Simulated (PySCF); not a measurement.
**singlet SrF+ at 6 levels**

We compute a comparison of 6 runs (B2PLYP/STO-6G, PBE/STO-6G, r2SCAN/STO-6G, CCSDT(Q)/STO-6G, CCSDT/STO-6G, NEVPT2(2,2)/STO-6G) of singlet SrF+. The job is set up through a Python script.

The calculation is run with PySCF 2.14.0.

10 further runs of the same task are left out: 10 set aside as unsound or not needed.

**Experimental background.**

Strontium monofluoride, SrF: experimental values for the molecule

Q: How long is the bond?
A: A reference work gives an equilibrium Sr–F distance of 2.0754 Å for the free radical, from ultraviolet spectroscopy [4]. As an equilibrium distance, it compares directly with the minimum of a calculated potential curve.

Q: How strongly is the molecule bound?
A: The compiled energy for separating SrF into Sr and F atoms is 127 kcal/mol, from thermochemistry [5]. If this is a 0 K value, a static calculation without spin-orbit coupling should lie higher, by roughly 0.7 kcal/mol for zero-point vibration and 0.4 kcal/mol for the spin-orbit lowering of the fluorine atom.

Q: What is its enthalpy of formation?
A: The compiled value for the gas is −288.7 kJ/mol, relative to the elements in their standard states [1], that is, strontium metal and F₂ gas rather than free atoms.

Q: What are the g values of the ²Σ ground state?
A: ESR at 4 K on SrF trapped in a solid neon matrix gave g∥ = 2.0020 and g⊥ = 1.9970 [3]. Another reference work lists the same values as shifts from 2, (20 ± 5) × 10⁻⁴ and (−30 ± 5) × 10⁻⁴ [2]. Calculated shifts are often taken from the free-electron value instead, which is about 0.0023 above 2.

Q: What is the ⁸⁷Sr hyperfine coupling?
A: The same neon-matrix work gave A∥ = 591 MHz and A⊥ = 570 MHz [3]. These are magnitudes; the negative nuclear moment of ⁸⁷Sr makes the calculated constants negative.

Sources

[1] a printed reference work, on thermodynamic data of strontium and its compounds
[2] a printed reference work, on relativistic calculation of molecular electronic g-tensors
[3] a printed reference work, on ESR of matrix-isolated diatomic metal fluoride radicals
[4] a printed reference work, on gas-phase molecular structures of inorganic molecules
[5] a printed reference work, on bond energies and atomization of binary compounds

This is context; the session makes no direct comparison.

**1. The structure to begin with**

The species is SrF+ (2 atoms), meant as a singlet with charge +1. As SMILES of the parent species, `[F][Sr]`. Geometry: relaxed at PBE0-D4/def2-TZVP. That shape belongs to the parent species and isn't relaxed for this state.

Bond lengths: F1–Sr2 2.082 Å.

**2. A single-point energy at B2PLYP/STO-6G (run 1)**

File input.py:

```python
from pyscf import gto, dft, mp

mol = gto.M(
    atom='''
F        0.000000       0.000000      -0.069330
Sr       0.000000       0.000000       2.012350
''',
    max_memory=1860,
    charge=1,
    verbose=4,
    basis='sto-6g',
)

mf = dft.RKS(mol)
mf.xc = '0.53*HF + 0.47*B88, 0.73*LYP'
mf.conv_tol = 1e-10
mf.grids.level = 5
mf.kernel()
if not mf.converged:
    mf = mf.newton().run(mf.mo_coeff, mf.mo_occ)

pt = mp.MP2(mf, frozen=15).run()
etot = mf.e_tot + 0.27 * pt.e_corr
print('PT2 part  %.8f' % (0.27 * pt.e_corr))
print(f'total energy: {etot:.8f} hartree')
```

Command:

```console
$ OMP_NUM_THREADS=1 python input.py
```

Standard output:

```text
PySCF version 2.14.0

[... 74 lines left out ...]
converged SCF energy = -3216.97750670285
[... 1 line left out ...]
******** <class 'pyscf.mp.mp2.RMP2'> ********
nocc = 8, nmo = 12
frozen orbitals 15
E(RMP2) = -3217.06250283686  E_corr = -0.0849961340118914
E(SCS-RMP2) = -3217.06259170889  E_corr = -0.0850850060488917
E_corr(same-spin) = -0.0195119478062053
E_corr(oppo-spin) = -0.0654841862056861
PT2 part  -0.02294896
total energy: -3217.00045566 hartree
```

Run time: 3.6 s. Hardware: 1 thread of Arm Neoverse V1, shared host; peak memory 0.21 GiB.

**3. The energy at PBE/STO-6G (run 2)**

File start.xyz:

```xyz
2
FSr
F      0.000000     0.000000    -0.069330
Sr     0.000000     0.000000     2.012350
```

File run.py:

```python
from pyscf import gto, dft

molecule = gto.M(
    atom='start.xyz',
    basis='sto-6g',
    charge=1,
    max_memory=1860,
    spin=0,
    verbose=3,
)

mf = dft.RKS(molecule)
mf.xc = 'pbe'
mf.grids.level = 5
mf.conv_tol = 1e-10
mf.kernel()
if not mf.converged:
    mf = mf.newton().run(mf.mo_coeff, mf.mo_occ)

e_final = mf.e_tot
print('Final energy', e_final)
```

Command:

```console
$ OMP_NUM_THREADS=1 python run.py
```

Standard output:

```text
converged SCF energy = -3216.91798045562
Final energy -3216.9179804556234
```

Run time: 3.9 s. Hardware: 1 thread of Arm Neoverse V1, shared host; peak memory 0.21 GiB.

**4. The energy at r2SCAN/STO-6G (run 3)**

File job.py:

```python
from pyscf import gto, dft

mol = gto.M(
    atom='''
F      0.000000     0.000000    -0.069330
Sr     0.000000     0.000000     2.012350
''',
    charge=1,
    basis='sto-6g',
    verbose=4,
    max_memory=1860,
)

calc0 = dft.RKS(mol)
calc0.xc = 'r2scan'
calc0.grids.level = 5
calc0.conv_tol = 1e-10
calc0.kernel()
if not calc0.converged:
    calc0 = calc0.newton().run(calc0.mo_coeff, calc0.mo_occ)

etot = calc0.e_tot
print('Final energy', etot)
```

Command:

```console
$ OMP_NUM_THREADS=1 python job.py
```

Standard output:

```text
PySCF version 2.14.0

[... 77 lines left out ...]
converged SCF energy = -3217.53264211803
Final energy -3217.5326421180293
```

Wall time 4.8 s (1 thread of Arm Neoverse V1, shared host); peak memory 0.21 GiB.

Runs 4 to 5 aren't shown in full; the table further down has their settings and results.

**5. A single-point energy at NEVPT2(2,2)/STO-6G (run 6)**

File input.py:

```python
import numpy
from pyscf import gto, scf, mp, mcscf, mrpt

mol = gto.M(
    atom=[
    ('F', (0.000000, 0.000000, -0.069330)),
    ('Sr', (-0.000000, -0.000000, 2.012350)),
],
    basis='sto-6g',
    charge=1,
    spin=0,
    max_memory=1860,
    verbose=3,
)

mf = scf.RHF(mol)
mf.conv_tol = 1e-10
mf.kernel()
if not mf.converged:
    mf = mf.newton().run(mf.mo_coeff, mf.mo_occ)

pt = mp.MP2(scf.addons.convert_to_uhf(mf)).run()
noons, natorbs = mcscf.addons.make_natural_orbitals(pt)
print('natural occupations', numpy.round(noons[:40], 4))
cas = mcscf.CASSCF(mf, 2, 2)
cas.fix_spin_(ss=0.0)
cas.natorb = True
cas.kernel(natorbs)
e_pt2 = mrpt.NEVPT(cas).kernel()
energy = cas.e_tot + e_pt2
print(f'total energy: {energy:.8f} hartree')
```

Command:

```console
$ OMP_NUM_THREADS=1 python input.py
```

Standard output:

```text
converged SCF energy = -3215.57318487147
E(UMP2) = -3215.6140801977  E_corr = -0.0408953262260913
E(SCS-UMP2) = -3215.61443142739  E_corr = -0.0412465559227278
natural occupations [2.     2.     2.     2.     2.     2.     2.     2.     2.     2.
 2.     2.     2.     2.     2.     1.9995 1.9991 1.9985 1.9985 1.9984
 1.9901 1.9901 1.9585 0.0423 0.0113 0.0113 0.0025]
CASSCF energy = -3215.60503106860
CASCI E = -3215.60503106860  E(CI) = -1.51680133182299  S^2 = 0.0000000
Sr    (-1)',   E = 0.00000000005549
Si    (+1)',   E = 0.00000000000146
Sijrs (0)  ,   E = -0.00702078580601
Sijr  (+1) ,   E = -0.00153849448492
Srsi  (-1) ,   E = -0.00021672162586
Srs   (-2) ,   E = -0.00005936496862
Sij   (+2) ,   E = -0.00024707333392
Sir   (0)' ,   E = -0.00725626062709
Nevpt2 Energy = -0.016338700789463
total energy: -3215.62136977 hartree
```

Run time: 1.7 s. Hardware: 1 thread of Arm Neoverse V1, shared host; peak memory 0.13 GiB.

**6. All runs side by side**

| run | level | frozen core orbitals | integration grid | energy (Eh) | HOMO energy (eV) | LUMO energy (eV) | HOMO–LUMO gap (eV) | wall time |
| --- | --- | --- | --- | --- | --- | --- | --- | --- |
| 1 | B2PLYP/STO-6G | 15 | 5 | -3217.000456 | -9.20 | -3.43 | 5.77 | 3.6 s |
| 2 | PBE/STO-6G | – | 5 | -3216.917980 | -6.52 | -5.22 | 1.30 | 3.9 s |
| 3 | r2SCAN/STO-6G | – | 5 | -3217.532642 | -6.32 | -4.63 | 1.70 | 4.8 s |
| 4 | CCSDT(Q)/STO-6G | 15 | – | -3215.636346 | -10.81 | -1.31 | 9.50 | 2.8 s |
| 5 | CCSDT/STO-6G | 15 | – | -3215.631360 | -10.81 | -1.31 | 9.50 | 2 s |
| 6 | NEVPT2(2,2)/STO-6G | – | – | -3215.621370 | -10.81 | -1.31 | 9.50 | 1.7 s |

**7. Outcome**

| quantity | value |
| --- | --- |
| run 6: total energy | -3215.62137 Eh |
| run 6: HOMO energy (Hartree–Fock orbitals) | -10.81 eV |
| run 6: LUMO energy (Hartree–Fock orbitals) | -1.31 eV |
| run 6: HOMO–LUMO gap (Hartree–Fock orbitals) | 9.50 eV |

What this shows: Over runs 1, 2, 3 the HOMO–LUMO gap runs from 1.30 eV (PBE/STO-6G) to 5.77 eV (B2PLYP/STO-6G). A double hybrid's value is that of its SCF part. Totals of different functionals can't be ranked against each other. In runs 1, 2, 3, 4, 5, 6 the basis is minimal, so the values are rough. In runs 1, 2, 3, 4, 5, 6 relativity is left out where basis or elements ask for it. All runs together took 19 s, the longest 4.8 s.
